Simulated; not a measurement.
# Li2Mg and its elements: formation energy from the elements in Python

Computed with an electronic-structure code through its Python package. Level of theory: DFT r2SCAN, plane waves, PAW.

### Step 1. The structure

Li2Mg P-62m: The structure is hexagonal, space group P-62m (No. 189). Conventional cell: a = 5.296 Å, b = 5.296 Å, c = 5.063 Å, α = 90.00°, β = 90.00°, γ = 120.00°. Li (site symmetry m2m) has 8 Li at 3.06 to 3.09 Å and 4 Mg at 3.09 Å as nearest neighbours. Around Li (site symmetry -62m) lie 6 Mg at 3.06 Å and 6 Li at 3.09 Å. Mg (site symmetry -6) is surrounded by 3 Mg at 3.06 Å and 9 Li at 3.06 to 3.09 Å.

Li Im-3m: Symmetry: Im-3m, No. 229, cubic system. The conventional cell has a = 3.509 Å, b = 3.509 Å, c = 3.509 Å, α = 90.00°, β = 90.00°, γ = 90.00°. Li (site symmetry m-3m) is surrounded by 8 Li at 3.04 Å.

Mg P6_3/mmc: Symmetry: P6_3/mmc, No. 194, hexagonal system. Conventional cell: a = 3.209 Å, b = 3.209 Å, c = 5.210 Å, α = 90.00°, β = 90.00°, γ = 120.00°. Around Mg (site symmetry -6m2) lie 12 Mg at 3.20 to 3.21 Å.

The script reads li2mg_li2mg.cif:

```cif
data_Li2Mg
_cell_length_a 5.296482
_cell_length_b 5.296482
_cell_length_c 5.062668
_cell_angle_alpha 90.00000
_cell_angle_beta 90.00000
_cell_angle_gamma 120.00000
_symmetry_space_group_name_H-M 'P 1'
_symmetry_Int_Tables_number 1
loop_
_symmetry_equiv_pos_as_xyz
'x, y, z'
loop_
_atom_site_label
_atom_site_type_symbol
_atom_site_fract_x
_atom_site_fract_y
_atom_site_fract_z
Li1 Li    0.666855    0.000000    0.000000
Li2 Li    0.333145    0.333145    0.000000
Li3 Li    0.000000    0.666855    0.000000
Li4 Li    0.000000    0.000000    0.500000
Mg5 Mg    0.666667    0.333333    0.500000
Mg6 Mg    0.333333    0.666667    0.500000
```

li2mg_li.vasp, read by the script:

```text
Li
1.0
  -1.75465000    1.75465000    1.75465000
   1.75465000   -1.75465000    1.75465000
   1.75465000    1.75465000   -1.75465000
Li
1
Direct
   0.00000000    0.00000000    0.00000000
```

The script reads li2mg_mg.extxyz:

```xyz
2
Lattice="3.2093 0.0 0.0 -1.60465 2.77933533 0.0 0.0 0.0 5.2103" Properties=species:S:1:pos:R:3 pbc="T T T"
Mg   -0.00000000    1.85289022    1.30257500
Mg    1.60465000    0.92644511    3.90772500
```

### Step 2. The code

Input file li2mg.py:

```python
# -*- coding: utf-8 -*-
"""Heat of formation of Li2Mg at zero temperature, after relaxing cells and atoms."""

from collections import Counter
import warnings

import dft as az
from ase.io import read
import numpy as np


def solve(name, crystal):
    calc = crystal.calculation()
    calc = calc.functional(az.Functional.R2SCAN)
    calc = calc.scf(max_iterations=150, extra_bands=12).basis(550)
    calc = calc.kpoints(spacing=0.39).occupations("gaussian", width=0.05)
    calc = calc.stress()
    calc = calc.relax(force_tolerance=0.01, max_steps=60, cell=True)
    return calc.run(threads=1, backend="cpu")


def counts(outcome):
    return Counter(site.symbol for site in outcome.lattice.sites)

def formation_energy(outcome, mu):
    n = counts(outcome)
    return (outcome.report["energy_sigma0_ev"] - sum(k * mu[element] for element, k in n.items())) / sum(n.values())


def volume_per_atom(outcome):
    return abs(np.linalg.det(outcome.lattice.cell_ang)) / len(outcome.lattice.sites)

warnings.simplefilter("ignore", az.DeckWarning)

phases = {}
atoms = read("li2mg_li2mg.cif")
li2mg = az.Crystal.from_ase(atoms)
phases["Li2Mg"] = li2mg
atoms = read("li2mg_li.vasp", format="vasp")
li = az.Crystal.from_ase(atoms)
phases["Li"] = li
mg = az.Crystal.from_extxyz("li2mg_mg.extxyz")
phases["Mg"] = mg

done = {name: solve(name, crystal) for name, crystal in phases.items()}

# energy of one atom in its reference phase
references = {"Li": "Li", "Mg": "Mg"}
mu = {element: done[name].report["energy_sigma0_ev"] / len(done[name].lattice.sites) for element, name in references.items()}

target = done["Li2Mg"]
heat = formation_energy(target, mu)
for element, value in mu.items():
    print(f"mu({element}) = {value:.4f} eV from {references[element]}, {volume_per_atom(done[references[element]]):.2f} A^3/atom")
print(f"formation energy of Li2Mg: {heat:.4f} eV/atom = {96.4853 * heat:.1f} kJ/mol of atoms")
```

### Step 3. Launch

Launch:

```sh
python li2mg.py
```

What time and memory should one allow on 1 thread of Intel Xeon 6975P-C (Granite Rapids), shared host?

About 21 s, with a peak of 0.82 GiB.
